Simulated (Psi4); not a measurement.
# BHLYP/def2-TZVPP run of KF (SMILES [F][K])

What is the vertical ionisation energy of KF at BHLYP/def2-TZVPP? 

The calculation is run with Psi4 1.11.

**Experimental background.**

Gaseous potassium fluoride: measured values for comparison with calculation

These values describe the free diatomic molecule KF, not the rock-salt solid, and all come from reference works.

The equilibrium bond length is 217.2 pm [3]. As an Re value, it can be set directly against the minimum of a computed potential curve.

The electric dipole moment is given as 28.68 × 10⁻³⁰ C m [3] and as 8.60 D [4]. The two are the same to the precision quoted, and they test how well a calculation describes charge transfer and polarisation of the ions.

The stretching frequency is 426.0 cm⁻¹ [3]. The source calls it a fundamental, but it is probably the harmonic constant ωe, which is the value to set against a harmonic calculation. The fundamental of this molecule lies lower than ωe by roughly 5 cm⁻¹.

For dissociation into neutral gaseous atoms, the bond energy at 298 K is 118.1 kcal/mol [1], a figure also given simply as the K–F bond energy [2]. A De of 490 kJ/mol, again to neutral atoms, lies about 4 kJ/mol lower after conversion [3]. A computed energy for separation into K⁺ and F⁻ is a different quantity.

The enthalpy of formation of the gas from the elements at 298.15 K is −77.2 kcal/mol [5]. This is an old compiled value, better suited to a consistency check than to a fine test of a thermochemical method.

Sources

[1] a printed reference work, on bond dissociation energies of gaseous molecules
[2] a printed reference work, on lone pairs, electronegativity and diatomic bond energies
[3] a printed reference work, on ionic bonding in gas-phase alkali halide molecules
[4] a printed reference work, on bond lengths and dipole moments of small molecules
[5] a printed reference work, on thermodynamic tables of gaseous halides and elements

The runs below aren't set against these values.

### 1 Starting point

The species is KF (2 atoms), meant as a singlet with charge 0. As SMILES, `[F][K]`. Geometry: relaxed at PBE0-D4/def2-TZVP.

Bond lengths: F1–K2 2.188 Å.

### 2 Energy and gradient at BHLYP/def2-TZVPP

Contents of input.dat:

```
memory 1600 MB

molecule geom {
  F
  K 1 2.188322
  symmetry c1
}

set {
  basis def2-TZVPP
  puream true
  e_convergence 1e-09
  d_convergence 1e-08
  scf_type pk
  dft_radial_points 99
  dft_spherical_points 590
}

e, wfn = gradient('bhhlyp', return_wfn=True)
print_variables()
```

On the command line:

```console
$ psi4 input.dat output.dat -n 1
```

output.dat:

```text
[...]
  Running in c1 symmetry.
[...]
  Nuclear repulsion =   41.351000001174434
[...]
  Multiplicity = 1
[...]
  Nalpha       = 14
  Nbeta        = 14
[...]
    Number of basis functions: 64
[...]
   @RKS iter   1:  -699.68638319717854   -4.66049e-01   9.85830e-03 DIIS/ADIIS
[...]
   @RKS iter  11:  -699.82830317535547    1.13687e-13   1.56666e-09 DIIS
[...]
    Orbital Energies [Eh]
    ---------------------
    Doubly Occupied:
       1A   -131.207025     2A    -25.067680     3A    -13.678160
       4A    -10.902293     5A    -10.902293     6A    -10.901466
       7A     -1.504132     8A     -1.086042     9A     -0.813617
      10A     -0.813617    11A     -0.800282    12A     -0.300819
      13A     -0.298238    14A     -0.298238
[...]
  @RKS Final Energy:  -699.82830317535547
   => Energetics <=
    Nuclear Repulsion Energy =             41.3510000011744339
    One-Electron Energy =               -1049.0585215407318174
    Two-Electron Energy =                 330.4830326368498277
    DFT Exchange-Correlation Energy =     -22.6038142726477780
    Empirical Dispersion Energy =           0.0000000000000000
    VV10 Nonlocal Energy =                  0.0000000000000000
    Total Energy =                       -699.8283031753554724
[...]
 Multipole Moments:
 ------------------------------------------------------------------------------------
     Multipole            Electronic (a.u.)      Nuclear  (a.u.)        Total (a.u.)
 ------------------------------------------------------------------------------------
 L = 1.  Multiply by 2.5417464519 to convert [e a0] to [Debye]
 Dipole X            :          0.0000000            0.0000000            0.0000000
 Dipole Y            :          0.0000000            0.0000000            0.0000000
 Dipole Z            :          2.7055600            0.7345937            3.4401537
 Magnitude           :                                                    3.4401537
[...]
  -Total Gradient:
     Atom            X                  Y                   Z
    ------   -----------------  -----------------  -----------------
       1       -0.000000000000    -0.000000000000     0.000813198507
       2        0.000000000000     0.000000000000    -0.000802097476
[...]
```

Run time: 3.6 s. Hardware: 1 thread of Intel Xeon 6975P-C (Granite Rapids), shared host; peak memory 0.44 GiB.

### 3 The doublet cation

Contents of fk.xyz:

```xyz
2
FK
F      0.946100    -0.362400     0.470400
K     -0.916600     0.302200    -0.466300
```

Contents of calc.py:

```python
import psi4

psi4.set_memory('1600 MB')
psi4.set_num_threads(1)
psi4.core.set_output_file('output.dat', False)

with open('fk.xyz') as f:
    atoms = ''.join(f.readlines()[2:])
molecule = psi4.geometry('1 2\n' + atoms + 'symmetry c1')

options = {'basis': 'def2-TZVPP', 'reference': 'uks', 'puream': True, 'e_convergence': 1e-09, 'd_convergence': 1e-08, 'scf_type': 'pk', 'dft_radial_points': 99, 'dft_spherical_points': 590, 'maxiter': 100}
psi4.set_options(options)

energy_value, wavefunction = psi4.gradient("bhhlyp", return_wfn=True)
psi4.oeprop(wavefunction, "QUADRUPOLE", "LOWDIN_CHARGES", "WIBERG_LOWDIN_INDICES")
print('gradient / Eh bohr^-1')
print(energy_value.np.round(6))
print(f'energy = {wavefunction.energy():.10f} Eh')
```

On the command line:

```console
$ python calc.py
```

output.dat:

```text
[...]
  Running in c1 symmetry.
[...]
  Nuclear repulsion =   41.351007926764666
[...]
  Multiplicity = 2
[...]
  Nalpha       = 14
  Nbeta        = 13
[...]
    Number of basis functions: 64
[...]
   @UKS iter   1:  -699.47490664570262   -2.56806e-01   2.38158e-03 ADIIS/DIIS
[...]
   @UKS iter  10:  -699.48904561827203   -1.70530e-12   4.80689e-09 DIIS
[...]
   @S^2 Observed:                7.522586838E-01
[...]
    Orbital Energies [Eh]
    ---------------------
    Alpha Occupied:
       1A   -131.458438     2A    -25.643170     3A    -13.930882
       4A    -11.155315     5A    -11.154527     6A    -11.154527
       7A     -1.759762     8A     -1.641835     9A     -1.078634
      10A     -1.060317    11A     -1.060317    12A     -0.897407
      13A     -0.813419    14A     -0.813419
    Alpha Virtual:
      15A     -0.186637    16A     -0.115192    17A     -0.115192
      18A     -0.110365    19A     -0.068424    20A     -0.068424
      21A     -0.067896    22A     -0.060641    23A     -0.060641
      24A     -0.032745    25A      0.101732    26A      0.101732
[...]
  @UKS Final Energy:  -699.48904561827203
   => Energetics <=
    Nuclear Repulsion Energy =             41.3510079267646660
    One-Electron Energy =               -1039.5788954979402661
    Two-Electron Energy =                 321.1488377669253396
    DFT Exchange-Correlation Energy =     -22.4099958140216735
    Empirical Dispersion Energy =           0.0000000000000000
    VV10 Nonlocal Energy =                  0.0000000000000000
    Total Energy =                       -699.4890456182720300
[...]
  -Total Gradient:
     Atom            X                  Y                   Z
    ------   -----------------  -----------------  -----------------
       1        0.000000003385     0.000000000280    -0.032512497616
       2       -0.000000002517    -0.000000000208     0.032486728939
[...]
 Multipole Moments:
 ------------------------------------------------------------------------------------
     Multipole            Electronic (a.u.)      Nuclear  (a.u.)        Total (a.u.)
 ------------------------------------------------------------------------------------
 L = 1.  Multiply by 2.5417464519 to convert [e a0] to [Debye]
 Dipole X            :         -0.0000026            0.0000000           -0.0000026
 Dipole Y            :         -0.0000002           -0.0000000           -0.0000002
 Dipole Z            :         -0.5087566           -0.7345935           -1.2433501
 Magnitude           :                                                    1.2433501
 L = 2.  Multiply by 1.3450342976 to convert [e a0^2] to [Debye ang]
 Quadrupole XX       :        -10.1599387            0.0000000          -10.1599387
 Quadrupole XY       :          0.0000000           -0.0000000            0.0000000
[...]
```

The script printed:

```text
gradient / Eh bohr^-1
[[ 0.        0.       -0.032512]
 [-0.       -0.        0.032487]]
energy = -699.4890456183 Eh
```

Wall time 4.2 s (1 thread of Intel Xeon 6975P-C (Granite Rapids), shared host); peak memory 0.44 GiB.

### 4 Results

Level: BHLYP/def2-TZVPP.

| quantity | value |
| --- | --- |
| singlet KF: total energy | -699.82830 Eh |
| singlet KF: dipole moment | 8.74 D |
| singlet KF: HOMO energy | -8.12 eV |
| singlet KF: LUMO energy | -0.83 eV |
| singlet KF: HOMO–LUMO gap | 7.29 eV |
| singlet KF: largest force on an atom | 0.042 eV/Å |
| doublet cation: total energy | -699.48905 Eh |
| doublet cation: HOMO energy (highest over α and β) | -21.15 eV |
| doublet cation: LUMO energy (lowest over α and β) | -10.70 eV |
| doublet cation: ⟨S²⟩ | 0.752 |
| doublet cation: largest force on an atom | 1.672 eV/Å |
| vertical ionisation energy (to the doublet cation) | 9.232 eV |

**Reading.** The vertical ionisation energy comes to 9.23 eV (213 kcal/mol). −ε(HOMO) before ionisation, 8.12 eV, is 1.12 eV below this ionisation energy.
